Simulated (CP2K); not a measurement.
**C2F4 (SMILES FC(F)=C(F)F) at BLYP-D3(BJ)/DZVP-MOLOPT-SR-GTH (core potential)**

Aim: the vertical ionisation energy of C2F4 at BLYP-D3(BJ)/DZVP-MOLOPT-SR-GTH (core potential), from 2 runs. 

The calculation is run with CP2K 2026.2.

1 further run of the same task is left out (set aside as unsound or not needed).

**What is known from experiment.**

Tetrafluoroethylene, C₂F₄: measured energies and geometry of the free molecule

These values for gaseous C₂F₄ come from reference works. Dissociative photoionization gives 0 K onsets of 13.717 ± 0.007 eV for CF₃⁺ + CF, 13.740 ± 0.01 eV for CF⁺ + CF₃ and 14.16 ± 0.04 eV for CF₂⁺ + CF₂ [1]. The first two channels differ only in which fragment carries the charge, so their separation of 0.023 eV is the difference between the ionization energies of CF and CF₃. The 0 K onset for CF⁺ + CF₂ + F is 17.39 ± 0.06 eV [1]. It lies 3.65 eV above that for CF⁺ + CF₃, which corresponds to the energy needed to remove F from CF₃. Loss of F from excited states, giving C₂F₃⁺, sets in at 15.88 ± 0.03 eV [1]; this onset is better taken as an upper limit to the ground-state reaction energy than as that energy itself.

The first ionization potential is 10.12 eV [2], close to the well-known adiabatic value. A vertical energy calculated at the neutral geometry lies higher, because the C=C bond lengthens on ionization.

The C–F bond length from gas electron diffraction is 1.319 Å [5]. The F–C–F angle is given as 112.4° [4] and as 114° [3]; the latter is an older, rounded value, and the former is preferred.

The compiled formation enthalpies are doubtful. They are −155.5 kcal/mol at 298.15 K and −154.68 kcal/mol at 0 K [7], and −650.6 kJ/mol [6], which is the 298.15 K value in other units and not independent support. All are old and not negative enough: the usual room-temperature value is now about −675 kJ/mol.

Sources

[1] a printed reference work, on dissociative photoionization thermochemistry of fluorinated ethenes
[2] a printed reference work, on ionization potentials of molecular species
[3] a printed reference work, on bond angles and electron pair repulsion in molecules
[4] a printed reference work, on molecular geometry and bond angles from electron pair domains
[5] a printed reference work, on gas-phase molecular structures of organic and organometallic molecules
[6] a printed reference work, on thermochemistry of gases and solids in plasma processing
[7] a printed reference work, on thermochemical properties of small carbon compounds

This is context; the session makes no direct comparison.

## (1) The structure to begin with

C2F4: 6 atoms, total charge 0, spin state singlet. As SMILES, `FC(F)=C(F)F`. Geometry: relaxed at PBE0-D4/def2-TZVP.

Bond lengths: F1–C2 1.310 Å, C2–F3 1.310 Å, C2–C4 1.320 Å, C4–F5 1.310 Å, C4–F6 1.310 Å. Angles: F1–C2–F3 113.3°, F1–C2–C4 123.4°, F3–C2–C4 123.4°, C2–C4–F5 123.4°, C2–C4–F6 123.4°, F5–C4–F6 113.3°.

## (2) The energy at BLYP-D3(BJ)/DZVP-MOLOPT-SR-GTH (core potential)

run.inp reads:

```
&GLOBAL
   PROJECT run
   RUN_TYPE ENERGY
   PRINT_LEVEL MEDIUM
&END

&FORCE_EVAL
   METHOD QUICKSTEP
   &DFT
      BASIS_SET_FILE_NAME BASIS_MOLOPT
      POTENTIAL_FILE_NAME GTH_POTENTIALS
      CHARGE 0
      MULTIPLICITY 1
      &QS
         METHOD GPW
         EPS_DEFAULT 1.0E-10
      &END
      &MGRID
         CUTOFF 400
         REL_CUTOFF 50
         NGRIDS 4
      &END
      &POISSON
         PERIODIC NONE
         POISSON_SOLVER MULTIPOLE
      &END
      &SCF
         SCF_GUESS ATOMIC
         EPS_SCF 1.0E-06
         MAX_SCF 100
         ADDED_MOS 3
         &DIAGONALIZATION
            ALGORITHM STANDARD
         &END
         &MIXING
            METHOD PULAY_MIXING
            ALPHA 0.4
            NBUFFER 4
         &END
      &END
      &XC
         &XC_FUNCTIONAL BLYP
         &END
         &VDW_POTENTIAL
            POTENTIAL_TYPE PAIR_POTENTIAL
            &PAIR_POTENTIAL
               TYPE DFTD3(BJ)
               PARAMETER_FILE_NAME dftd3.dat
               REFERENCE_FUNCTIONAL BLYP
               R_CUTOFF 15
            &END
         &END
      &END
      &PRINT
         &MOMENTS
            PERIODIC F
            REFERENCE COM
            MAX_MOMENT 1
         &END
         &MO ON
            ENERGIES T
            OCCUPATION_NUMBERS T
            NDIGITS 6
            &EACH
               QS_SCF 0
            &END
            ADD_LAST NUMERIC
         &END
         &HIRSHFELD OFF
         &END
      &END
   &END
   &SUBSYS
      &CELL
         ABC [angstrom] 9.3 10 8.7
         PERIODIC NONE
      &END
      &COORD
         SCALED T
         F    0.62496774   0.38761500   0.41950000
         C    0.52102151   0.43704500   0.50383333
         F    0.46295699   0.34900500   0.59654598
         C    0.47898925   0.56294500   0.49615517
         F    0.53704301   0.65099500   0.40345402
         F    0.37503226   0.61237500   0.58048851
      &END
      &KIND F
         BASIS_SET DZVP-MOLOPT-SR-GTH-q7
         POTENTIAL GTH-BLYP-q7
      &END
      &KIND C
         BASIS_SET DZVP-MOLOPT-SR-GTH-q4
         POTENTIAL GTH-BLYP-q4
      &END
   &END
&END
```

The run is started by

```bash
OMP_NUM_THREADS=1 cp2k.psmp run.inp > run.out
```

The program printed:

```text
CP2K| version string:                                       CP2K version 2026.2
[...]
 GLOBAL| Method name                                                        CP2K
[...]
 GLOBAL| Run type                                                         ENERGY
[...]
 DFT| Spin restricted Kohn-Sham (RKS) calculation                            RKS
 DFT| Multiplicity                                                             1
[...]
 DFT| Charge                                                                   0
[...]
 FUNCTIONAL| BECKE88:
 FUNCTIONAL| LYP:
[...]
 QS| Method:                                                                 GPW
[...]
 QS| Density cutoff [a.u.]:                                                200.0
[...]
 QS| Relative density cutoff [a.u.]:                                        25.0
[...]
                             - Atoms:                                          6
[...]
                             - Spherical basis functions:                     78
[...]
 Number of electrons:                                                         36
[...]
     1 NoMix/Diag. 0.40E+00    0.7     1.01802663      -108.3687252744 -1.08E+02
[...]
    32 Pulay/Diag. 0.40E+00    0.8     0.00000046      -108.2454110928 -9.89E-06
  *** SCF run converged in    32 steps ***
[...]
  Overlap energy of the core charge distribution:               0.00000119135592
  Self energy of the core charge distribution:               -285.26231757129489
  Core Hamiltonian energy:                                     81.27201749954533
  Hartree energy:                                             117.81967292952287
  Exchange-correlation energy:                                -22.06844298792722
  Dispersion energy:                                           -0.00634215401596
  Total energy:                                              -108.24541109281395
[...]
                     Mulliken Population Analysis
 #  Atom  Element  Kind  Atomic population                           Net charge
       1     F        1          7.136077                             -0.136077
       2     C        2          3.726938                              0.273062
       3     F        1          7.136969                             -0.136969
       4     C        2          3.726936                              0.273064
       5     F        1          7.136949                             -0.136949
       6     F        1          7.136130                             -0.136130
 # Total charge                             36.000000                  0.000000
[...]
  Dipole moment [Debye]
    X=  0.4277270E-03 Y= -0.1728907E-03 Z= -0.3148701E-03  Total=      0.0005586
 ENERGY| Total FORCE_EVAL ( QS ) energy [hartree]           -108.245411092813953
[...]
```

Run time: 26 s. Hardware: 1 thread of Arm Neoverse V1, shared host; peak memory 0.97 GiB.

## (3) The doublet cation

job.inp reads:

```
&GLOBAL
  PROJECT_NAME job
  RUN_TYPE ENERGY
  PRINT_LEVEL MEDIUM
&END GLOBAL

&FORCE_EVAL
  METHOD Quickstep
  &DFT
    BASIS_SET_FILE_NAME BASIS_MOLOPT
    POTENTIAL_FILE_NAME GTH_POTENTIALS
    CHARGE 1
    MULTIPLICITY 2
    UKS T
    &QS
      METHOD GPW
      EPS_DEFAULT 1.0E-10
    &END QS
    &MGRID
      CUTOFF 400
      REL_CUTOFF 50
      NGRIDS 4
    &END MGRID
    &POISSON
      PERIODIC NONE
      POISSON_SOLVER MULTIPOLE
    &END POISSON
    &SCF
      SCF_GUESS ATOMIC
      EPS_SCF 1.0E-06
      MAX_SCF 30
      &OT
        MINIMIZER CG
        PRECONDITIONER FULL_ALL
      &END OT
      &OUTER_SCF
        EPS_SCF 1.0E-06
        MAX_SCF 5
      &END OUTER_SCF
    &END SCF
    &XC
      &XC_FUNCTIONAL BLYP
      &END XC_FUNCTIONAL
      &VDW_POTENTIAL
        POTENTIAL_TYPE PAIR_POTENTIAL
        &PAIR_POTENTIAL
          TYPE DFTD3(BJ)
          PARAMETER_FILE_NAME dftd3.dat
          REFERENCE_FUNCTIONAL BLYP
          R_CUTOFF 15
        &END PAIR_POTENTIAL
      &END VDW_POTENTIAL
    &END XC
    &PRINT
      &MOMENTS
        PERIODIC F
        REFERENCE COM
        MAX_MOMENT 1
      &END MOMENTS
      &MO_CUBES
        NLUMO 5
        NHOMO -1
        WRITE_CUBE F
      &END MO_CUBES
      &HIRSHFELD OFF
      &END HIRSHFELD
    &END PRINT
  &END DFT
  &SUBSYS
    &CELL
      ABC 9.3 10 8.7
      PERIODIC NONE
    &END CELL
    &COORD
      F      5.812200     3.876150     3.649650
      C      4.845500     4.370450     4.383350
      F      4.305500     3.490050     5.189950
      C      4.454600     5.629450     4.316550
      F      4.994500     6.509950     3.510050
      F      3.487800     6.123750     5.050250
    &END COORD
    &KIND F
      BASIS_SET DZVP-MOLOPT-SR-GTH-q7
      POTENTIAL GTH-BLYP-q7
    &END KIND
    &KIND C
      BASIS_SET DZVP-MOLOPT-SR-GTH-q4
      POTENTIAL GTH-BLYP-q4
    &END KIND
  &END SUBSYS
&END FORCE_EVAL
```

The run is started by

```bash
OMP_NUM_THREADS=1 cp2k.psmp -i job.inp > job.out 2>&1
```

The program printed (excerpt; [...] marks lines left out):

```text
CP2K| version string:                                       CP2K version 2026.2
[...]
 GLOBAL| Method name                                                        CP2K
[...]
 GLOBAL| Run type                                                         ENERGY
[...]
 DFT| Spin unrestricted (spin-polarized) Kohn-Sham calculation               UKS
 DFT| Multiplicity                                                             2
[...]
 DFT| Charge                                                                   1
[...]
 FUNCTIONAL| BECKE88:
 FUNCTIONAL| LYP:
[...]
 QS| Method:                                                                 GPW
[...]
 QS| Density cutoff [a.u.]:                                                200.0
[...]
 QS| Relative density cutoff [a.u.]:                                        25.0
[...]
                             - Atoms:                                          6
[...]
                             - Spherical basis functions:                     78
[...]
 Number of electrons:                                                         18
[...]
     1 OT CG       0.15E+00    1.3     0.08438678      -104.6122253444 -1.05E+02
[...]
     3 OT CG       0.32E+00    1.8     0.00000044      -107.8814799898 -2.47E-09
  *** SCF run converged in     3 steps ***
[...]
  Overlap energy of the core charge distribution:               0.00000119135605
  Self energy of the core charge distribution:               -285.26231757129489
  Core Hamiltonian energy:                                     80.39079247237618
  Hartree energy:                                             118.61637629157053
  Exchange-correlation energy:                                -21.61999021981553
  Dispersion energy:                                           -0.00634215401992
  Total energy:                                              -107.88147998982758
[...]
                     Mulliken Population Analysis
 #  Atom  Element  Kind  Atomic population (alpha,beta) Net charge  Spin moment
       1     F        1         3.520312     3.436464     0.043224     0.083848
       2     C        2         1.958996     1.626376     0.414628     0.332619
       3     F        1         3.520682     3.437155     0.042163     0.083527
[...]
  Dipole moment [Debye]
    X=  0.4733905E-03 Y= -0.1939075E-03 Z= -0.3286408E-03  Total=      0.0006080
[...]
 HOMO - LUMO gap [eV] :    4.104011
 ENERGY| Total FORCE_EVAL ( QS ) energy [hartree]           -107.881479989827582
[...]
```

Run time: 73 s. Hardware: 1 thread of Arm Neoverse V1, shared host; peak memory 0.91 GiB.

## (4) What came out

Level: BLYP-D3(BJ)/DZVP-MOLOPT-SR-GTH (core potential).

| quantity | value |
| --- | --- |
| singlet C2F4: total energy | -108.24541 Eh |
| singlet C2F4: dipole moment | 0.00 D |
| singlet C2F4: HOMO energy | -6.06 eV |
| singlet C2F4: LUMO energy | -0.21 eV |
| singlet C2F4: HOMO–LUMO gap | 5.85 eV |
| singlet C2F4: dispersion energy | -16.65 kJ/mol |
| doublet cation: total energy | -107.88148 Eh |
| doublet cation: HOMO energy (highest over α and β) | -14.86 eV |
| doublet cation: LUMO energy (lowest over α and β) | -13.70 eV |
| doublet cation: dispersion energy | -16.65 kJ/mol |
| doublet cation: ⟨S²⟩ | 0.752 |
| vertical ionisation energy (to the doublet cation) | 9.903 eV |

Removing an electron at fixed nuclei costs 9.90 eV (956 kJ/mol). −ε(HOMO) before ionisation, 6.06 eV, is 3.84 eV below this ionisation energy.
